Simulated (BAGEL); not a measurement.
# B3LYP/6-31G(d) (density fitting with qzvpp-jkfit, spherical functions) run of SiCl4 (silicon tetrachloride)

Aim: the energy change on altering one bond length of SiCl4 (silicon tetrachloride) at B3LYP/6-31G* (density fitting with qzvpp-jkfit, spherical functions), from 2 runs. 

The results are computed with BAGEL 1.2.2.

7 further runs of the same task are left out: 4 that didn't finish, 3 set aside as unsound or not needed. Runs told in other sessions of the task aren't counted.

**Experimental background.**

Silicon tetrachloride is a tetrahedral molecule, described here mainly in the gas phase by values compiled in reference works, which serve for orientation rather than as fine tests. The Si–Cl bond length is 202.0 pm [5].

Photoelectron spectroscopy of the valence shell gives an adiabatic ionisation energy of 11.79 ± 0.01 eV for the 1t₁ orbital [1]. The vertical value for the same orbital is 12.12 ± 0.02 eV [1], which is 0.33 eV higher, so the two should not be interchanged in a comparison. Further vertical energies include 13.03 ± 0.03 eV for 3t₂, 15.27 ± 0.01 eV for 2t₂ and 18.10 ± 0.02 eV for 2a₁ [1].

In the core region, the Si 2p binding energy of the gas is 110.3 eV, also from photoelectron spectroscopy [7]. Spin–orbit coupling, absent from a scalar-relativistic calculation, places 2p₃/₂ roughly 0.2 eV below the weighted mean of the Si 2p level and 2p₁/₂ roughly 0.4 eV above it.

The compiled vibrational frequencies, which probably come from Raman spectra of the liquid, are 150 cm⁻¹ for the doubly degenerate bend, 221 cm⁻¹ for the triply degenerate bend and 424 cm⁻¹ for the symmetric stretch [8]. For the triply degenerate stretch the same compilation gives 608 cm⁻¹ [8], an older value that is low beside the usual gas-phase one near 620 cm⁻¹.

The enthalpy of formation of the gas from the elements is tabulated as −657.0 kJ/mol [2] and as −662.75 kJ/mol [3], a difference of 5.75 kJ/mol. An older compiled value at 298.15 K, −150 ± 1 kcal/mol [4], is about 30 to 35 kJ/mol less negative than these, well outside its stated uncertainty, and is doubtful.

The tabulated mean Si–Cl bond energy is 381 kJ/mol [6], which is low beside the mean of roughly 400 kJ/mol that follows from the first two formation enthalpies above. It is also well below the energy needed to remove the first chlorine atom from SiCl₄ and is not to be compared with a calculated first dissociation energy.

Sources

[1] a printed reference work, on photoelectron ionization energies of small inorganic molecules
[2] a printed reference work, on standard thermodynamic data of inorganic and organic substances
[3] a printed reference work, on thermochemical and exergy tables of inorganic chemicals
[4] a printed reference work, on thermodynamic tables of gaseous halides and elements
[5] a printed reference work, on bond lengths and angles of period 3 molecules
[6] a printed reference work, on properties and production of silicon halides
[7] a printed reference work, on core-level binding energies from photoelectron spectroscopy
[8] a printed reference work, on molecular constants of gaseous chlorine compounds

The runs below aren't set against these values.

### Step 1. The structure to begin with

SiCl4: 5 atoms, total charge 0, spin state singlet. As SMILES, `Cl[Si](Cl)(Cl)Cl`. The shape is that of a PBE0-D4/def2-TZVP optimisation.

Bond lengths: Cl1–Si2 2.021 Å, Si2–Cl3 2.022 Å, Si2–Cl4 2.022 Å, Si2–Cl5 2.021 Å. Angles: Cl1–Si2–Cl3 109.5°, Cl1–Si2–Cl4 109.5°, Cl1–Si2–Cl5 109.5°, Cl3–Si2–Cl4 109.5°, Cl3–Si2–Cl5 109.5°, Cl4–Si2–Cl5 109.5°.

### Step 2. The energy at B3LYP/6-31G(d) (density fitting with qzvpp-jkfit, spherical functions)

Input file job.json:

```json
{ "bagel" : [

{
  "title" : "molecule",
  "basis" : "6-31gs.json",
  "df_basis" : "qzvpp-jkfit",
  "angstrom" : true,
  "geometry" : [
    { "atom" : "Cl", "xyz" : [      -0.962600,      -0.087600,       1.762300 ] },
    { "atom" : "Si", "xyz" : [       0.010000,      -0.014700,      -0.008300 ] },
    { "atom" : "Cl", "xyz" : [       1.655400,      -1.185900,       0.078100 ] },
    { "atom" : "Cl", "xyz" : [      -1.212100,      -0.676900,      -1.476100 ] },
    { "atom" : "Cl", "xyz" : [       0.559300,       1.891400,      -0.397500 ] }
  ]
},

{
  "title" : "ks",
  "xc_func" : "b3lyp"
},

{
  "title" : "print",
  "file" : "orbitals.molden",
  "orbitals" : true
}

]}
```

The basis set 6-31G* is read from a file made from the Basis Set Exchange's data (not shown).

Launch:

```console
BAGEL_NUM_THREADS=1 BAGEL job.json > job.out
```

Log:

```text
* using 1 threads per process

  ===============================================================
  ===============================================================

  *** Geometry ***

  { "atom" : "Cl", "xyz" : [     -1.819050,     -0.165540,      3.330264 ] },
  { "atom" : "Si", "xyz" : [      0.018897,     -0.027779,     -0.015685 ] },
  { "atom" : "Cl", "xyz" : [      3.128253,     -2.241026,      0.147588 ] },
  { "atom" : "Cl", "xyz" : [     -2.290537,     -1.279156,     -2.789425 ] },
  { "atom" : "Cl", "xyz" : [      1.056924,      3.574228,     -0.751166 ] },

  Number of auxiliary basis functions:      640

  Since a DF basis is specified, we compute 2- and 3-index integrals:
    o Being stored without compression. Storage requirement is 0.041 GB

  Number of basis functions:       90
  Number of electrons      :       82

    * METHOD: MOLECULE                             0.73

  *** Kohn-Sham DFT ***

    * Removing 10237 points whose weight is below 1.00e-10
    * Grid points: 64293

  === Nuclear Repulsion ===
   527.1779773594

       - DIIS with orbital gradients will be used.

  === KS iteration (b3lyp / 6-31gs.json) ===
      0      -2098.73166294          0.15659629           0.65
      1      -2107.97247237          0.11163303           0.61
      2      -2095.01845902          0.15006568           0.61
      3      -2129.31171013          0.03186405           0.61
      4      -2129.75454353          0.02699352           0.61
      5      -2130.30973875          0.01327849           0.61
      6      -2130.45113078          0.00187277           0.61
      7      -2130.45711450          0.00037294           0.61
      8      -2130.45729986          0.00001301           0.61
      9      -2130.45730024          0.00000389           0.61
     10      -2130.45730026          0.00000097           0.61
     11      -2130.45730026          0.00000009           0.61
     12      -2130.45730026          0.00000001           0.61
     13      -2130.45730026          0.00000001           0.61
    * SCF iteration converged.

    * Permanent dipole moment:
           (    0.000053,    -0.000154,    -0.000079) a.u.

    * METHOD: KS                                   9.07

    * METHOD: PRINT                                0.03

  ===============================================================
```

Run time: 10 s. Hardware: 1 thread of Arm Neoverse N1, shared host; peak memory 0.36 GiB.

### Step 3. The distorted shape

Input file calc.json:

```json
{ "bagel" : [

{
  "title" : "molecule",
  "basis" : "6-31gs.json",
  "df_basis" : "qzvpp-jkfit",
  "angstrom" : true,
  "geometry" : [
    { "atom" : "Cl", "xyz" : [   -1.621766,   -2.374939,    2.229344 ] },
    { "atom" : "Si", "xyz" : [   -0.649166,   -2.302039,    0.458744 ] },
    { "atom" : "Cl", "xyz" : [    0.996234,   -3.473239,    0.545144 ] },
    { "atom" : "Cl", "xyz" : [   -1.871266,   -2.964239,   -1.009056 ] },
    { "atom" : "Cl", "xyz" : [    0.559300,    1.891400,   -0.397500 ] }
  ]
},
{
  "title" : "ks",
  "xc_func" : "b3lyp"
},
{
  "title" : "print",
  "file" : "orbitals.molden",
  "orbitals" : true
}

]}
```

The basis set 6-31G* is read from a file made from the Basis Set Exchange's data (not shown).

Launch:

```console
BAGEL_NUM_THREADS=1 BAGEL calc.json > calc.out
```

Log:

```text
* using 1 threads per process

  ===============================================================
  ===============================================================

  *** Geometry ***

  { "atom" : "Cl", "xyz" : [     -3.064694,     -4.487984,      4.212850 ] },
  { "atom" : "Si", "xyz" : [     -1.226746,     -4.350223,      0.866901 ] },
  { "atom" : "Cl", "xyz" : [      1.882609,     -6.563470,      1.030173 ] },
  { "atom" : "Cl", "xyz" : [     -3.536180,     -5.601600,     -1.906839 ] },
  { "atom" : "Cl", "xyz" : [      1.056924,      3.574228,     -0.751166 ] },

  Number of auxiliary basis functions:      640

  Since a DF basis is specified, we compute 2- and 3-index integrals:
    o Being stored without compression. Storage requirement is 0.041 GB

  Number of basis functions:       90
  Number of electrons      :       82

    * METHOD: MOLECULE                             0.72

  *** Kohn-Sham DFT ***

    * Removing 8461 points whose weight is below 1.00e-10
    * Grid points: 66069

  === Nuclear Repulsion ===
   438.1745395093

       - DIIS with orbital gradients will be used.

  === KS iteration (b3lyp / 6-31gs.json) ===
      0      -2085.94259456          0.14329847           0.67
      1      -2011.54187028          0.07617311           0.62
      2      -1913.10451473          0.12078962           0.62
      3      -2108.70852383          0.05953525           0.62
      4      -2112.22403364          0.04383577           0.62
      5      -2128.81542626          0.02514612           0.63
      6      -2130.16125349          0.00703312           0.62
      7      -2121.94793637          0.02767101           0.62
      8      -2129.00486841          0.02266604           0.62
      9      -2128.81802748          0.02527672           0.62
     10      -2129.78644340          0.00632443           0.62
     11      -2130.11362085          0.00675235           0.62
     12      -2130.09818268          0.00610922           0.63
     13      -2130.12634640          0.00592401           0.62
     14      -2130.15320982          0.00498056           0.63
     15      -2130.19900067          0.00415247           0.63
     16      -2125.04328527          0.05266145           0.63
     17      -2129.55622888          0.01289393           0.63
     18      -2129.72692294          0.00849912           0.63
     19      -2130.16404467          0.00458714           0.63
     20      -2130.16941758          0.00449514           0.63
     21      -2130.17282754          0.00448223           0.63
     22      -2130.17711200          0.00420178           0.63
     23      -2129.77328883          0.00752769           0.63
     24      -2130.26059000          0.00283539           0.63
     25      -2130.22148874          0.00417607           0.63
     26      -2130.20707120          0.00443473           0.63
     27      -2130.21887929          0.00432130           0.63
     28      -2130.21351946          0.00428847           0.63
     29      -2129.79301725          0.00998083           0.63
     30      -2130.24194075          0.00382491           0.63
     31      -2130.24444931          0.00370309           0.63
     32      -2130.22290978          0.00432062           0.63
     33      -2130.21682233          0.00435721           0.63
     34      -2130.21239709          0.00448923           0.63
     35      -2130.26345992          0.00276823           0.63
     36      -2130.27599770          0.00197165           0.63
     37      -2130.26990364          0.00243881           0.63
     38      -2130.26783606          0.00253603           0.63
     39      -2130.28184181          0.00107097           0.63
     40      -2130.28360684          0.00043783           0.63
     41      -2130.28381306          0.00004524           0.63
     42      -2130.28382486          0.00003619           0.63
     43      -2130.28382970          0.00002334           0.63
     44      -2130.28383865          0.00001176           0.63
     45      -2130.28383498          0.00004459           0.63
     46      -2130.28383897          0.00000964           0.63
     47      -2130.28383920          0.00000312           0.63
     48      -2130.28383922          0.00000063           0.63
     49      -2130.28383922          0.00000025           0.63
     50      -2130.28383922          0.00000013           0.63
     51      -2130.28383922          0.00000013           0.63
     52      -2130.28383922          0.00000016           0.63
     53      -2130.28383922          0.00000005           0.63
     54      -2130.28383922          0.00000004           0.63
     55      -2130.28383922          0.00000002           0.63
     56      -2130.28383922          0.00000001           0.63
    * SCF iteration converged.

    * Permanent dipole moment:
           (    0.749445,     2.600368,    -0.531056) a.u.

    * METHOD: KS                                  36.32

    * METHOD: PRINT                                0.03

  ===============================================================
```

Run time: 37 s. Hardware: 1 thread of Arm Neoverse N1, shared host; peak memory 0.37 GiB.

### Step 4. What came out

At B3LYP/6-31G* (density fitting with qzvpp-jkfit, spherical functions):

```
                                                           quantity           value
                                          first shape: total energy  -2130.45730 Eh
                                         first shape: dipole moment          0.00 D
                                           first shape: HOMO energy        -9.32 eV
                                           first shape: LUMO energy        -0.96 eV
                                         first shape: HOMO–LUMO gap         8.36 eV
                                      distorted shape: total energy  -2130.28384 Eh
                                     distorted shape: dipole moment          7.01 D
                                       distorted shape: HOMO energy        -7.15 eV
                                       distorted shape: LUMO energy        -6.16 eV
                                     distorted shape: HOMO–LUMO gap         0.99 eV
energy change with the Si2–Cl5 bond stretched from 2.021 to 4.447 Å        4.720 eV
```

One bond (distorted shape) is far stretched, which a spin-restricted single reference describes badly; a broken-symmetry solution may lie lower. With the Si2–Cl5 bond stretched from 2.021 to 4.447 Å the energy rises by 4.72 eV (109 kcal/mol). The first shape isn't relaxed at this level, so the change isn't measured from a minimum. A restricted reference can't describe the breaking bond well at this length.
